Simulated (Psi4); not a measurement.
# B3LYP/def2-SVPD (core potential, sweep point 2) run of InCl (SMILES [Cl][In])

Aim: the vertical electron affinity of InCl at B3LYP/def2-SVPD (core potential, sweep point 2), from 2 runs. 

The calculation is run with Psi4 1.11.

**What is known from experiment.**

These values, all taken from reference works, describe free InCl in the gas phase, not solid indium(I) chloride. In the ¹Σ ground state the bond length is 2.4012 Å [4]. Microwave spectroscopy gives Bₑ = 0.1090580 cm⁻¹ for ¹¹⁵In³⁵Cl in the X ¹Σ⁺ state [3], which corresponds to the same bond length. The harmonic wavenumber ωₑ of that state, from electronic band spectra, is 317.4 cm⁻¹ [3], to be compared with a computed harmonic value. In the excited A ³Π₀⁺ state the bond is shorter and stiffer: band spectra give rₑ = 2.333 Å, Bₑ = 0.1155 cm⁻¹ and ωₑ = 340.3 cm⁻¹ [3].

The dissociation energy D₀ of ¹¹⁵In³⁵Cl is given as 428 kJ/mol [1] and, from thermochemical data with spectroscopic evidence, as 4.44 eV [3], which is the same energy in other units. Another compilation gives 435 kJ/mol for the bond strength [2]. The difference of 7 kJ/mol is smaller than the effect of spin-orbit coupling, which lowers the separated atoms, chiefly indium, more than the molecule. A calculation that omits it overestimates the dissociation energy by roughly 20 kJ/mol (0.2 eV), before any other error.

The first ionisation energy is listed as 9.51 eV, a value that its source marks as less certain [6], while photoelectron spectroscopy gives a vertical value of 9.75 eV [3]. The latter is the one to set beside an energy difference computed at the geometry of the neutral molecule. In the ultraviolet, molecular absorption spectrometry uses a wavelength of 267.2 nm [5].

Microwave spectroscopy gives nuclear quadrupole coupling constants e²Qq of −657 MHz at indium and −13.7 MHz at chlorine [7]. A second compilation lists 657.48 MHz for ¹¹⁵In [8], which matches the microwave result in magnitude but not in sign, and is best read as a magnitude. The chlorine coupling is far weaker than in a free chlorine atom, as expected for a strongly ionic bond.

Sources

[1] a printed reference work, on Group 13 diatomic hydrides and halides
[2] a printed reference work, on melting points, boiling points and bond dissociation energies
[3] a printed reference work, on spectroscopic constants of diatomic indium halides
[4] a printed reference work, on bond properties of heteronuclear diatomic molecules
[5] a printed reference work, on molecular absorption spectrometry of diatomic metal halides
[6] a printed reference work, on gas-phase ionization energies and ion thermochemistry of chlorine compounds
[7] a printed reference work, on nuclear quadrupole coupling in group III compounds
[8] a printed reference work, on nuclear quadrupole resonance data for metal compounds

The runs below aren't set against these values.

**1. Starting point**

InCl: 2 atoms, total charge 0, spin state singlet. SMILES: `[Cl][In]`. The coordinates come from a PBE0-D4/def2-TZVP relaxation.

Bond lengths: Cl1–In2 2.414 Å.

**2. A single-point energy at B3LYP/def2-SVPD (core potential, sweep point 2)**

calc.dat

```
memory 1600 mb

molecule m {
  Cl     0.000000     0.000000    -0.013930
  In     0.000000     0.000000     2.399590
  units angstrom
  symmetry c1
}

set globals {
  basis                def2-SVPD
  reference            rks
  puream               true
  scf_type             pk
  dft_radial_points    99
  dft_spherical_points 590
}

e_tot, wfn = energy('b3lyp', return_wfn=True)
```

On the command line:

```sh
$ psi4 -n 1 calc.dat calc.out
```

calc.out:

```text
[...]
    !!!  WARNING: ECP capability is in beta. Please check occupations closely.  !!!
[...]
  Running in c1 symmetry.
[...]
  Nuclear repulsion =   78.274165620831809
[...]
  Multiplicity = 1
[...]
  Nalpha       = 19
  Nbeta        = 19
[...]
    Number of basis functions: 59
[...]
   @RKS iter   1:  -650.24769798431726   -7.57078e-01   7.45813e-03 ADIIS/DIIS
[...]
   @RKS iter   8:  -650.36203489989248   -3.46495e-09   1.79832e-07 DIIS
[...]
    Orbital Energies [Eh]
    ---------------------
    Doubly Occupied:
       1A   -101.467038     2A     -9.418879     3A     -7.183137
       4A     -7.180529     5A     -7.180529     6A     -4.686319
       7A     -3.089790     8A     -3.089790     9A     -3.083998
      10A     -0.796807    11A     -0.777077    12A     -0.777077
      13A     -0.772376    14A     -0.772376    15A     -0.742781
      16A     -0.389792    17A     -0.297102    18A     -0.297102
      19A     -0.265586
[...]
  @RKS Final Energy:  -650.36203489989248
   => Energetics <=
    Nuclear Repulsion Energy =             78.2741656208318091
    One-Electron Energy =               -1126.9597915686440501
    Two-Electron Energy =                 434.7140728898562543
    DFT Exchange-Correlation Energy =     -36.3904818419365910
    Empirical Dispersion Energy =           0.0000000000000000
    VV10 Nonlocal Energy =                  0.0000000000000000
    Total Energy =                       -650.3620348998925920
[...]
 Multipole Moments:
 ------------------------------------------------------------------------------------
     Multipole            Electronic (a.u.)      Nuclear  (a.u.)        Total (a.u.)
 ------------------------------------------------------------------------------------
 L = 1.  Multiply by 2.5417464519 to convert [e a0] to [Debye]
 Dipole X            :          0.0000000            0.0000000            0.0000000
 Dipole Y            :         -0.0000000            0.0000000           -0.0000000
 Dipole Z            :         38.5319289          -37.0969316            1.4349973
 Magnitude           :                                                    1.4349973
[...]
```

It took 7.2 s on 1 thread of Intel Xeon Platinum 8259CL at 2.50GHz (Skylake/Cascade Lake), shared host; peak memory 0.4 GiB.

**3. The doublet anion**

clin.dat

```
memory 1.6 GB

molecule m {
  -1 2
  Cl     0.000000     0.000000    -0.013930
  In     0.000000     0.000000     2.399590
  units angstrom
  symmetry c1
}

set basis def2-SVPD
set reference uks
set puream true
set scf_type pk
set dft_radial_points 99
set dft_spherical_points 590
set maxiter 100

e_tot = energy("b3lyp")
print_variables()
```

On the command line:

```sh
$ psi4 clin.dat clin.out -n 1
```

clin.out:

```text
[...]
    !!!  WARNING: ECP capability is in beta. Please check occupations closely.  !!!
[...]
  Running in c1 symmetry.
[...]
  Nuclear repulsion =   78.274165620831809
[...]
  Multiplicity = 2
[...]
  Nalpha       = 20
  Nbeta        = 19
[...]
    Number of basis functions: 59
[...]
   @UKS iter   1:  -650.13799800001448   -6.47378e-01   9.21385e-03 ADIIS/DIIS
[...]
   @UKS iter   9:  -650.36834544009287   -6.03075e-09   2.22428e-07 DIIS
[...]
   @S^2 Observed:                7.525557663E-01
[...]
    Orbital Energies [Eh]
    ---------------------
    Alpha Occupied:
       1A   -101.286335     2A     -9.238702     3A     -7.002831
       4A     -7.000780     5A     -7.000226     6A     -4.459799
       7A     -2.864967     8A     -2.860554     9A     -2.857974
      10A     -0.602412    11A     -0.550601    12A     -0.548478
      13A     -0.547608    14A     -0.544168    15A     -0.535571
      16A     -0.198450    17A     -0.123980    18A     -0.123194
      19A     -0.073820    20A      0.063900
    Alpha Virtual:
      21A      0.106437    22A      0.130963    23A      0.151586
      24A      0.186459    25A      0.195604    26A      0.199346
[...]
  @UKS Final Energy:  -650.36834544009287
   => Energetics <=
    Nuclear Repulsion Energy =             78.2741656208318091
    One-Electron Energy =               -1134.6654682969590340
    Two-Electron Energy =                 442.5588825161312343
    DFT Exchange-Correlation Energy =     -36.5359252800969685
    Empirical Dispersion Energy =           0.0000000000000000
    VV10 Nonlocal Energy =                  0.0000000000000000
    Total Energy =                       -650.3683454400929804
  UHF NO Occupations:
  HONO-2 :   18  A 1.9999633
  HONO-1 :   19  A 1.9988240
[...]
 Multipole Moments:
 ------------------------------------------------------------------------------------
     Multipole            Electronic (a.u.)      Nuclear  (a.u.)        Total (a.u.)
 ------------------------------------------------------------------------------------
 L = 1.  Multiply by 2.5417464519 to convert [e a0] to [Debye]
 Dipole X            :          0.0000001            0.0000000            0.0000001
 Dipole Y            :         -0.0000012            0.0000000           -0.0000012
 Dipole Z            :         37.6214828          -37.0969316            0.5245512
 Magnitude           :                                                    0.5245512
[...]
```

Wall time 11 s (1 thread of Intel Xeon Platinum 8259CL at 2.50GHz (Skylake/Cascade Lake), shared host); peak memory 0.4 GiB.

**4. Results**

At B3LYP/def2-SVPD (core potential, sweep point 2):

```
                                         quantity          value
                       singlet InCl: total energy  -650.36203 Eh
                      singlet InCl: dipole moment         3.65 D
                        singlet InCl: HOMO energy       -7.23 eV
                        singlet InCl: LUMO energy       -2.09 eV
                      singlet InCl: HOMO–LUMO gap        5.14 eV
                      doublet anion: total energy  -650.36835 Eh
doublet anion: HOMO energy (highest over α and β)        1.74 eV
 doublet anion: LUMO energy (lowest over α and β)        2.90 eV
                              doublet anion: ⟨S²⟩          0.753
vertical electron affinity (to the doublet anion)       0.172 eV
```

In words: At fixed nuclei the extra electron is bound by 0.17 eV (16.6 kJ/mol). The HOMO (doublet anion) lies at positive energy, 1.74 eV, from the functional's self-interaction, a short basis or an electron that isn't bound; only total energies against the neutral tell.
